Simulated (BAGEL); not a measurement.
**Cu2 (SMILES [Cu][Cu]): HF/6-31G(d) (density fitting with qzvpp-jkfit, spherical functions)**

Aim: the vertical singlet–triplet gap of Cu2 at HF/6-31G* (density fitting with qzvpp-jkfit, spherical functions), from 2 runs. 

The results are computed with BAGEL 1.2.2.

5 further runs of the same task are left out: 2 that didn't finish, 3 set aside as unsound or not needed.

**What is known from experiment.**

The values below describe the free Cu₂ molecule and are all taken from reference works. The spectroscopic constants refer to its ¹Σg⁺ ground state.

Supersonic beam spectroscopy, applied to dimers in a jet, gives a first ionisation potential of 7.894 ± 0.015 eV [2]. A second compilation lists 7.90 eV [1], the same within that uncertainty. The jet work also gives a harmonic stretching frequency of 266.1 cm⁻¹ [2]. Compiled spectroscopic data put ωe at 266.4 cm⁻¹ [6], while another value from gas-phase spectroscopy is 264.55 cm⁻¹ [3]. These three frequencies span just under 2 cm⁻¹.

Optical spectroscopy of the gas-phase dimer gives an equilibrium bond length of 2.220 Å [2]. A compiled distance of 4.19 a.u. [7] agrees with this to within 0.01 Å. Another compilation has 2.21 Å [6], slightly below the usual 2.22 Å and possibly truncated, so 2.220 Å is the better reference.

High-temperature mass spectrometry gives a dissociation energy D₀ of 2.04 eV, corrected to 0 K with partition functions [3]. Compiled bond energies of 46 kcal/mol [4] and 45 ± 2 kcal/mol [5] correspond to about 2.0 eV, and the mass-spectrometric result lies right at the upper limit of the range quoted for the latter. A well depth Dₑ calculated with fixed nuclei should be compared with D₀ only after subtracting the zero-point energy of the stretch, about 0.02 eV.

Thermochemical tables give a standard enthalpy of formation of 484.2 kJ/mol for the gaseous dimer [8]. This is measured from solid copper, so it combines the cost of vaporising two atoms with the energy regained when they bind, and is not itself a bond energy.

Sources

[1] a printed reference work, on ionic radii, ionisation potentials and electron affinities
[2] a printed reference work, on bond lengths and energies of transition metal dimers
[3] a printed reference work, on spectroscopic constants of transition-metal dimer molecules
[4] a printed reference work, on lone pairs, electronegativity and diatomic bond energies
[5] a printed reference work, on relativistic effects in heavy metal hydrides and dimers
[6] a printed reference work, on molecular orbitals and spectroscopic parameters of dimers
[7] a printed reference work, on real-space finite-difference calculations of diatomic molecules
[8] a printed reference work, on standard thermodynamic properties of inorganic substances

This is context; the session makes no direct comparison.

### Step 1. The molecule

Cu2: 2 atoms, total charge 0, spin state singlet. As SMILES, `[Cu][Cu]`. The bond length is the measured one.

Bond lengths: Cu1–Cu2 2.220 Å.

### Step 2. A single-point energy at HF/6-31G(d) (density fitting with qzvpp-jkfit, spherical functions)

Input file calc.json:

```json
{ "bagel" : [

{
  "title" : "molecule",
  "basis" : "6-31gs.json",
  "df_basis" : "qzvpp-jkfit",
  "angstrom" : "true",
  "geometry" : [
    { "atom" : "Cu", "xyz" : [       0.000000,       0.000000,       0.000000 ] },
    { "atom" : "Cu", "xyz" : [       0.000000,       0.000000,       2.219700 ] }
  ]
},

{
  "title" : "hf"
},

{
  "title" : "print",
  "file" : "orbitals.molden",
  "orbitals" : "true"
}

]}
```

The basis set 6-31G* is read from a file made from the Basis Set Exchange's data (not shown).

On the command line:

```sh
$ BAGEL_NUM_THREADS=1 BAGEL calc.json > calc.out
```

Standard output:

```text
* using 1 threads per process

  ===============================================================
  ===============================================================

  *** Geometry ***

  { "atom" : "Cu", "xyz" : [      0.000000,      0.000000,      0.000000 ] },
  { "atom" : "Cu", "xyz" : [      0.000000,      0.000000,      4.194625 ] },

  Number of auxiliary basis functions:      528

  Since a DF basis is specified, we compute 2- and 3-index integrals:
    o Being stored without compression. Storage requirement is 0.020 GB

  Number of basis functions:       68
  Number of electrons      :       58

    * METHOD: MOLECULE                             0.28

  *** RHF ***

  === Nuclear Repulsion ===
   200.4946768363

      * DIIS with orbital gradients will be used.

  === RHF iteration (6-31gs.json) ===
      0      -3276.50774727          0.04794210           0.08
      1      -3273.16394416          0.10813405           0.08
      2      -3277.16036425          0.00756756           0.08
      3      -3277.18853793          0.00144829           0.08
      4      -3277.18999196          0.00048215           0.08
      5      -3277.19030902          0.00014467           0.08
      6      -3277.19032492          0.00004518           0.08
      7      -3277.19032934          0.00001969           0.08
      8      -3277.19033046          0.00000895           0.08
      9      -3277.19033075          0.00000167           0.08
     10      -3277.19033076          0.00000055           0.08
     11      -3277.19033076          0.00000026           0.08
     12      -3277.19033076          0.00000014           0.08
     13      -3277.19033076          0.00000003           0.08
     14      -3277.19033076          0.00000001           0.08
     15      -3277.19033076          0.00000001           0.08
    * SCF iteration converged.

    * Permanent dipole moment:
           (    0.000000,    -0.000000,     0.000000) a.u.

    * METHOD: HF                                   1.43

    * METHOD: PRINT                                0.01

  ===============================================================
```

Wall time 1.9 s (1 thread of Arm Neoverse V2, shared host); peak memory 0.11 GiB.

### Step 3. The triplet

Input file input.json:

```json
{ "bagel" : [

{
  "title" : "molecule",
  "basis" : "6-31gs.json",
  "df_basis" : "qzvpp-jkfit",
  "angstrom" : "true",
  "geometry" : [
    { "atom" : "Cu", "xyz" : [    0.000000,    0.000000,    0.000000 ] },
    { "atom" : "Cu", "xyz" : [    0.000000,    0.000000,    2.219700 ] }
  ]
},
{
  "title" : "uhf",
  "nopen" : 2
},
{
  "title" : "print",
  "file" : "orbitals.molden",
  "orbitals" : "true"
}

]}
```

The basis set 6-31G* is read from a file made from the Basis Set Exchange's data (not shown).

On the command line:

```sh
$ BAGEL_NUM_THREADS=1 BAGEL input.json > input.out
```

Standard output:

```text
* using 1 threads per process

  ===============================================================
  ===============================================================

  *** Geometry ***

  { "atom" : "Cu", "xyz" : [      0.000000,      0.000000,      0.000000 ] },
  { "atom" : "Cu", "xyz" : [      0.000000,      0.000000,      4.194625 ] },

  Number of auxiliary basis functions:      528

  Since a DF basis is specified, we compute 2- and 3-index integrals:
    o Being stored without compression. Storage requirement is 0.020 GB

  Number of basis functions:       68
  Number of electrons      :       58

    * METHOD: MOLECULE                             0.30

  *** Open-shell HF ***

  === Nuclear Repulsion ===
   200.4946768363

      * DIIS with orbital gradients will be used.

  === UHF iteration (6-31gs.json) ===
      0      -3276.49662443          0.09413267           0.17
      1      -3276.19235395          0.11777463           0.17
      2      -3276.38551258          0.10413825           0.17
      3      -3277.14369575          0.00425192           0.17
      4      -3277.14787266          0.00088094           0.17
      5      -3277.14831040          0.00033547           0.17
      6      -3277.14841030          0.00007996           0.17
      7      -3277.14841705          0.00005372           0.17
      8      -3277.14842226          0.00002655           0.17
      9      -3277.14842323          0.00001848           0.17
     10      -3277.14842387          0.00000652           0.17
     11      -3277.14842393          0.00000217           0.17
     12      -3277.14842394          0.00000107           0.17
     13      -3277.14842395          0.00000044           0.17
     14      -3277.14842395          0.00000013           0.17
     15      -3277.14842395          0.00000005           0.16
     16      -3277.14842395          0.00000003           0.17
     17      -3277.14842395          0.00000002           0.17
     18      -3277.14842395          0.00000001           0.17
     19      -3277.14842395          0.00000001           0.17
    * SCF iteration converged.

    * S^2 (UHF) is 2.0041

    * Permanent dipole moment:
           (    0.000000,    -0.000000,     0.000000) a.u.

    * METHOD: UHF                                  3.54

    * METHOD: PRINT                                0.01

  ===============================================================
```

It took 4.2 s on 1 thread of Arm Neoverse V2, shared host; peak memory 0.1 GiB.

### Step 4. What came out

Level: HF/6-31G* (density fitting with qzvpp-jkfit, spherical functions).

```
                                        quantity           value
                           singlet: total energy  -3277.19033 Eh
                          singlet: dipole moment          0.00 D
                            singlet: HOMO energy        -5.91 eV
                            singlet: LUMO energy         0.66 eV
                          singlet: HOMO–LUMO gap         6.57 eV
                           triplet: total energy  -3277.14842 Eh
                          triplet: dipole moment          0.00 D
                                   triplet: ⟨S²⟩           2.004
vertical energy of the triplet above the singlet        1.140 eV
```

**Reading.** At this shape the triplet lies 1.14 eV (26 kcal/mol) above the singlet.
